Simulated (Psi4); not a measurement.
# doublet [C3H4]+ at 5 levels

Wanted: a comparison of 5 runs (U-r2SCAN/aug-cc-pVDZ, U-wB97X-V/aug-cc-pVDZ, UDSD-PBEP86/aug-cc-pVDZ, UM06-L/aug-cc-pVDZ, UTPSS/aug-cc-pVDZ) of doublet [C3H4]+. 

The results are computed with Psi4 1.11.

**Experimental background.**

Cyclopropene, C₃H₄: gas-phase structure, dipole moment and proton coupling

Cyclopropene is a planar three-membered carbon ring of C₂ᵥ symmetry, in which a C=C double bond of 1.2934 ± 0.0003 Å is closed by a methylene group through two equal C–C single bonds of 1.5051 ± 0.0003 Å [1]. These lengths imply a ring angle of only about 51° at the methylene carbon. The olefinic C–H bonds measure 1.0719 ± 0.0006 Å and the methylene C–H bonds 1.0853 ± 0.0008 Å [1]. The olefinic hydrogens are bent far outward, with an H–C=C angle of 149.95 ± 0.06°, while the methylene H–C–H angle is 114.32 ± 0.12° [1].

All these parameters are compiled values from microwave spectroscopy of the gas. They belong to the rₘ(ρ) structure, in which the moments of inertia of the isotopologues are scaled to remove most of the vibrational contribution, so they are best compared with a computed equilibrium geometry.

The total dipole moment of the free molecule is 0.45 D, a compiled value [2]; by symmetry it lies along the twofold axis. The three-bond coupling between the two olefinic protons, from ¹H NMR, probably in solution rather than the gas, is compiled as 1.3 Hz [3]. This is far below the roughly 10 Hz usual for cis protons on an open-chain double bond, a reduction commonly attributed to the wide H–C=C angles.

Sources

[1] a printed reference work, on gas-phase structures of small organic molecules
[2] a printed reference work, on calculated versus experimental dipole moments of hydrocarbons
[3] a printed reference work, on proton NMR spin systems and coupling constants

The runs below aren't set against these values.

## 1. The molecule

[C3H4]+ has 7 atoms, charge +1, and is taken as a doublet. As SMILES of the parent species, `C1=CC1`. Geometry: relaxed at PBE0-D4/def2-TZVP. That shape belongs to the parent species and isn't relaxed for this state.

Bond lengths: C1–C2 1.287 Å, C1–C3 1.498 Å, C2–C3 1.498 Å, C1–H4 1.076 Å, C2–H5 1.076 Å, C3–H6 1.091 Å, C3–H7 1.091 Å. Some angles: C1–C2–C3 64.6°, C2–C1–C3 64.6°, C1–C3–C2 50.9°, C1–C2–H5 149.8°, C3–C2–H5 145.6°, C2–C1–H4 149.8°, C3–C1–H4 145.6°, C1–C3–H6 119.6°, C1–C3–H7 119.6°, C2–C3–H6 119.6°.

## 2. A single-point energy at U-r2SCAN/aug-cc-pVDZ (run 1)

c3h4.py

```python
import psi4

psi4.set_memory('2200 MB')
psi4.set_num_threads(1)
psi4.core.set_output_file('output.dat', False)

mol = psi4.geometry("""
1 2
C     -1.42124412    -0.46965363    -0.71180314
C      0.40623443     1.05529866    -1.21180577
C      0.64458558    -0.37191700     1.22159456
H     -3.20325586    -1.30678341    -1.22280398
H      1.26736372     2.42376273    -2.44600480
H      0.32208492     0.60097070     3.00946444
H      1.98423133    -1.93167804     1.36133980
units bohr
symmetry c1
no_reorient
no_com
""")

psi4.set_options({
    'basis': 'aug-cc-pVDZ',
    'reference': 'uks',
    'puream': True,
    'e_convergence': 1e-09,
    'd_convergence': 1e-08,
    'scf_type': 'pk',
    'dft_radial_points': 99,
    'dft_spherical_points': 590,
    'maxiter': 100,
})

result, w = psi4.energy("r2scan", return_wfn=True)
psi4.oeprop(w, "WIBERG_LOWDIN_INDICES", "DIPOLE", "LOWDIN_CHARGES")
print(f'total energy {result:.8f} hartree = {result * 27.211386:.5f} eV')
for k, v in sorted(psi4.core.scalar_variables().items()):
    print(f'{k:45s} {v:18.10f}')
```

On the command line:

```
$ python c3h4.py
```

output.dat:

```text
[...]
  Running in c1 symmetry.
[...]
  Nuclear repulsion =   64.112493733963035
[...]
  Multiplicity = 2
[...]
  Nalpha       = 11
  Nbeta        = 10
[...]
    Number of basis functions: 105
[...]
   @UKS iter   1:  -116.00714698157461    7.78717e-02   5.65833e-03 ADIIS/DIIS
[...]
   @UKS iter  12:  -116.20113193102287   -7.04858e-12   8.21555e-09 DIIS
[...]
   @S^2 Observed:                7.547832485E-01
[...]
    Orbital Energies [Eh]
    ---------------------
    Alpha Occupied:
       1A    -10.388485     2A    -10.387397     3A    -10.340012
       4A     -1.165150     5A     -0.862243     6A     -0.817157
       7A     -0.754945     8A     -0.709692     9A     -0.617501
      10A     -0.548578    11A     -0.548468
    Alpha Virtual:
      12A     -0.329537    13A     -0.160218    14A     -0.151834
      15A     -0.132177    16A     -0.111242    17A     -0.111205
      18A     -0.102507    19A     -0.060737    20A     -0.053121
      21A     -0.046169    22A     -0.042642    23A     -0.039469
      24A     -0.031240    25A     -0.028457    26A     -0.014408
[...]
  @UKS Final Energy:  -116.20113193102287
   => Energetics <=
    Nuclear Repulsion Energy =             64.1124937339630350
    One-Electron Energy =                -275.6737545549258357
    Two-Electron Energy =                 112.7083568281582870
    DFT Exchange-Correlation Energy =     -17.3482279382183791
    Empirical Dispersion Energy =           0.0000000000000000
    VV10 Nonlocal Energy =                  0.0000000000000000
    Total Energy =                       -116.2011319310228714
  UHF NO Occupations:
  HONO-2 :    9  A 1.9994100
  HONO-1 :   10  A 1.9992578
[...]
 Multipole Moments:
 ------------------------------------------------------------------------------------
     Multipole            Electronic (a.u.)      Nuclear  (a.u.)        Total (a.u.)
 ------------------------------------------------------------------------------------
 L = 1.  Multiply by 2.5417464519 to convert [e a0] to [Debye]
 Dipole X            :          1.7008402           -1.8521206           -0.1512803
 Dipole Y            :         -0.9813547            1.0686402            0.0872855
 Dipole Z            :          3.2233860           -3.5100906           -0.2867046
 Magnitude           :                                                    0.3357142
[...]
```

Standard output:

```text
total energy -116.20113193 hartree = -3161.99385 eV
CURRENT ENERGY                                   -116.2011319310
CURRENT REFERENCE ENERGY                         -116.2011319310
DD SOLVATION ENERGY                                 0.0000000000
DFT FUNCTIONAL TOTAL ENERGY                      -116.2011319310
DFT TOTAL ENERGY                                 -116.2011319310
DFT VV10 ENERGY                                     0.0000000000
DFT XC ENERGY                                     -17.3482279382
GRID ELECTRONS ALPHA                               11.0000003694
GRID ELECTRONS BETA                                10.0000005503
GRID ELECTRONS TOTAL                               21.0000009196
NUCLEAR REPULSION ENERGY                           64.1124937340
ONE-ELECTRON ENERGY                              -275.6737545549
PCM POLARIZATION ENERGY                             0.0000000000
PE ENERGY                                           0.0000000000
SCF ITERATION ENERGY                             -116.2011319310
SCF ITERATIONS                                     12.0000000000
SCF TOTAL ENERGY                                 -116.2011319310
TWO-ELECTRON ENERGY                               112.7083568282
XC GRID RADIAL POINTS                              99.0000000000
XC GRID SPHERICAL POINTS                          590.0000000000
XC GRID TOTAL POINTS                           393067.0000000000
```

Wall time 1.8 min (1 thread of Intel Xeon Platinum 8259CL at 2.50GHz (Skylake/Cascade Lake), shared host); peak memory 1.1 GiB.

## 3. A single-point energy at U-wB97X-V/aug-cc-pVDZ (run 2)

input.inp

```
memory 2200 mb

molecule mol {
  1 2
  C     -0.752090    -0.248530    -0.376670
  C      0.214970     0.558440    -0.641260
  C      0.341100    -0.196810     0.646440
  H     -1.695090    -0.691520    -0.647080
  H      0.670660     1.282600    -1.294370
  H      0.170440     0.318020     1.592540
  H      1.050010    -1.022200     0.720390
  symmetry c1
}

set reference uks
set puream true
set e_convergence 1e-09
set d_convergence 1e-08
set scf_type pk
set dft_radial_points 99
set dft_spherical_points 590
set maxiter 100

E, wfn = energy('wb97x-v/aug-cc-pVDZ', return_wfn=True)
```

On the command line:

```
$ psi4 input.inp input.out -n 1
```

input.out:

```text
[...]
  Running in c1 symmetry.
[...]
  Nuclear repulsion =   64.112493711741223
[...]
  Multiplicity = 2
[...]
  Nalpha       = 11
  Nbeta        = 10
[...]
    Number of basis functions: 105
[...]
   @UKS iter   1:  -116.17393349060231   -1.48652e-01   3.05407e-03 ADIIS/DIIS
[...]
   @UKS iter  11:  -116.23774043890940   -9.56391e-12   4.00590e-09 DIIS
[...]
   @S^2 Observed:                7.529664521E-01
[...]
    Orbital Energies [Eh]
    ---------------------
    Alpha Occupied:
       1A    -10.624489     2A    -10.623217     3A    -10.572088
       4A     -1.330204     5A     -1.018817     6A     -0.968613
       7A     -0.901489     8A     -0.847405     9A     -0.755203
      10A     -0.679042    11A     -0.667430
    Alpha Virtual:
      12A     -0.198930    13A     -0.103478    14A     -0.089453
      15A     -0.089265    16A     -0.078741    17A     -0.049301
      18A     -0.038015    19A     -0.031759    20A     -0.024021
      21A     -0.022294    22A     -0.003186    23A      0.003740
      24A      0.007095    25A      0.017918    26A      0.026511
[...]
  @UKS Final Energy:  -116.23774043890940
   => Energetics <=
    Nuclear Repulsion Energy =             64.1124937117412230
    One-Electron Energy =                -275.5985262174898480
    Two-Electron Energy =                 107.1150970512539828
    DFT Exchange-Correlation Energy =     -11.9516850822415730
    Empirical Dispersion Energy =           0.0000000000000000
    VV10 Nonlocal Energy =                  0.0848800978268130
    Total Energy =                       -116.2377404389093982
  UHF NO Occupations:
  HONO-2 :    9  A 1.9997029
  HONO-1 :   10  A 1.9992418
[...]
 Multipole Moments:
 ------------------------------------------------------------------------------------
     Multipole            Electronic (a.u.)      Nuclear  (a.u.)        Total (a.u.)
 ------------------------------------------------------------------------------------
 L = 1.  Multiply by 2.5417464519 to convert [e a0] to [Debye]
 Dipole X            :         -0.4538836            0.3856001           -0.0682835
 Dipole Y            :          0.2618822           -0.2224843            0.0393979
 Dipole Z            :         -0.8601781            0.7307669           -0.1294113
 Magnitude           :                                                    0.1515325
[...]
```

It took 3 min on 1 thread of Intel Xeon Platinum 8259CL at 2.50GHz (Skylake/Cascade Lake), shared host; peak memory 1.2 GiB.

Runs 3 to 4 aren't shown in full; the table further down has their settings and results.

## 4. The energy at UTPSS/aug-cc-pVDZ (run 5)

c3h4.py

```python
import psi4

psi4.set_memory(2200000000)
psi4.set_num_threads(1)
psi4.set_output_file('output.dat', False)

molecule = psi4.geometry("""
1 2
C
C 1 1.287017
C 2 1.49816 1 64.56227
H 1 1.076388 2 149.84639 3 179.99948
H 2 1.076389 1 149.8456 4 -0.0005
H 3 1.090541 2 119.63783 5 74.29434
H 3 1.090546 6 113.59079 2 150.38344
symmetry c1
""")

options = {'basis': 'aug-cc-pVDZ', 'reference': 'uks', 'puream': True, 'e_convergence': 1e-09, 'd_convergence': 1e-08, 'scf_type': 'pk', 'dft_radial_points': 99, 'dft_spherical_points': 590, 'maxiter': 100}
psi4.set_options(options)

result, w = psi4.energy("tpss", return_wfn=True)
psi4.oeprop(w, "QUADRUPOLE", "WIBERG_LOWDIN_INDICES", "MAYER_INDICES", title="TPSS")
print(f'total energy {result:.8f} hartree = {result * 27.211386:.5f} eV')
for k, v in sorted(psi4.core.scalar_variables().items()):
    print(f'{k:45s} {v:18.10f}')
```

On the command line:

```
$ python c3h4.py
```

output.dat:

```text
[...]
  Running in c1 symmetry.
[...]
  Nuclear repulsion =   64.112494693550445
[...]
  Multiplicity = 2
[...]
  Nalpha       = 11
  Nbeta        = 10
[...]
    Number of basis functions: 105
[...]
   @UKS iter   1:  -116.08805834612011    9.50214e-02   5.94132e-03 ADIIS/DIIS
[...]
   @UKS iter  12:  -116.30327016092889   -1.66693e-11   4.62356e-09 DIIS
[...]
   @S^2 Observed:                7.532848894E-01
[...]
    Orbital Energies [Eh]
    ---------------------
    Alpha Occupied:
       1A    -10.335580     2A    -10.334596     3A    -10.291327
       4A     -1.130865     5A     -0.845810     6A     -0.801511
       7A     -0.743283     8A     -0.698509     9A     -0.608571
      10A     -0.541143    11A     -0.539276
    Alpha Virtual:
      12A     -0.326000    13A     -0.171174    14A     -0.171042
      15A     -0.156581    16A     -0.136495    17A     -0.128457
      18A     -0.123204    19A     -0.085498    20A     -0.079966
      21A     -0.074043    22A     -0.062025    23A     -0.054118
      24A     -0.045483    25A     -0.035653    26A     -0.020619
[...]
  @UKS Final Energy:  -116.30327016092889
   => Energetics <=
    Nuclear Repulsion Energy =             64.1124946935504454
    One-Electron Energy =                -275.7394283144909650
    Two-Electron Energy =                 112.7887852948147014
    DFT Exchange-Correlation Energy =     -17.4651218348030710
    Empirical Dispersion Energy =           0.0000000000000000
    VV10 Nonlocal Energy =                  0.0000000000000000
    Total Energy =                       -116.3032701609288893
  UHF NO Occupations:
  HONO-2 :    9  A 1.9996431
  HONO-1 :   10  A 1.9995250
[...]
 Multipole Moments:
 ------------------------------------------------------------------------------------
     Multipole            Electronic (a.u.)      Nuclear  (a.u.)        Total (a.u.)
 ------------------------------------------------------------------------------------
 L = 1.  Multiply by 2.5417464519 to convert [e a0] to [Debye]
 Dipole X            :         -0.0000008            0.0000029            0.0000021
 Dipole Y            :          0.9483030           -0.8556909            0.0926121
 Dipole Z            :         -0.0000051            0.0000048           -0.0000003
 Magnitude           :                                                    0.0926121
 L = 2.  Multiply by 1.3450342976 to convert [e a0^2] to [Debye ang]
 Quadrupole XX       :        -16.6379828            5.9466767          -10.6913061
 Quadrupole XY       :          0.0000362           -0.0000506           -0.0000144
[...]
```

On the terminal:

```text
total energy -116.30327016 hartree = -3164.77318 eV
CURRENT ENERGY                                   -116.3032701609
CURRENT REFERENCE ENERGY                         -116.3032701609
DD SOLVATION ENERGY                                 0.0000000000
DFT FUNCTIONAL TOTAL ENERGY                      -116.3032701609
DFT TOTAL ENERGY                                 -116.3032701609
DFT VV10 ENERGY                                     0.0000000000
DFT XC ENERGY                                     -17.4651218348
GRID ELECTRONS ALPHA                               11.0000003682
GRID ELECTRONS BETA                                10.0000005220
GRID ELECTRONS TOTAL                               21.0000008902
NUCLEAR REPULSION ENERGY                           64.1124946936
ONE-ELECTRON ENERGY                              -275.7394283145
PCM POLARIZATION ENERGY                             0.0000000000
PE ENERGY                                           0.0000000000
SCF ITERATION ENERGY                             -116.3032701609
SCF ITERATIONS                                     12.0000000000
SCF TOTAL ENERGY                                 -116.3032701609
TWO-ELECTRON ENERGY                               112.7887852948
XC GRID RADIAL POINTS                              99.0000000000
XC GRID SPHERICAL POINTS                          590.0000000000
XC GRID TOTAL POINTS                           393064.0000000000
```

Run time: 2 min. Hardware: 1 thread of Intel Xeon Platinum 8259CL at 2.50GHz (Skylake/Cascade Lake), shared host; peak memory 1.1 GiB.

## 5. All runs side by side

| run | level | frozen core orbitals | fitting correlation | energy (Eh) | HOMO energy (eV) | LUMO energy (eV) | ⟨S²⟩ | wall time |
| --- | --- | --- | --- | --- | --- | --- | --- | --- |
| 1 | U-r2SCAN/aug-cc-pVDZ | 0 | – | -116.201132 | -14.89 | -12.93 | 0.755 | 1.8 min |
| 2 | U-wB97X-V/aug-cc-pVDZ | 0 | – | -116.237740 | -18.16 | -9.94 | 0.753 | 3 min |
| 3 | UDSD-PBEP86/aug-cc-pVDZ (density fitting for correlation) | 3 | density fitting | -116.006088 | -17.86 | -9.34 | 0.757 | 44 s |
| 4 | UM06-L/aug-cc-pVDZ | 0 | – | -116.263353 | -14.70 | -13.01 | 0.754 | 88 s |
| 5 | UTPSS/aug-cc-pVDZ | 0 | – | -116.303270 | -14.67 | -13.16 | 0.753 | 2 min |

## 6. Summary of results

```
                                 quantity          value
                      run 5: total energy  -116.30327 Eh
run 5: HOMO energy (highest over α and β)      -14.67 eV
 run 5: LUMO energy (lowest over α and β)      -13.16 eV
                              run 5: ⟨S²⟩          0.753
```

Totals of different functionals can't be ranked against each other. All runs together took 8.9 min, the longest 3 min.
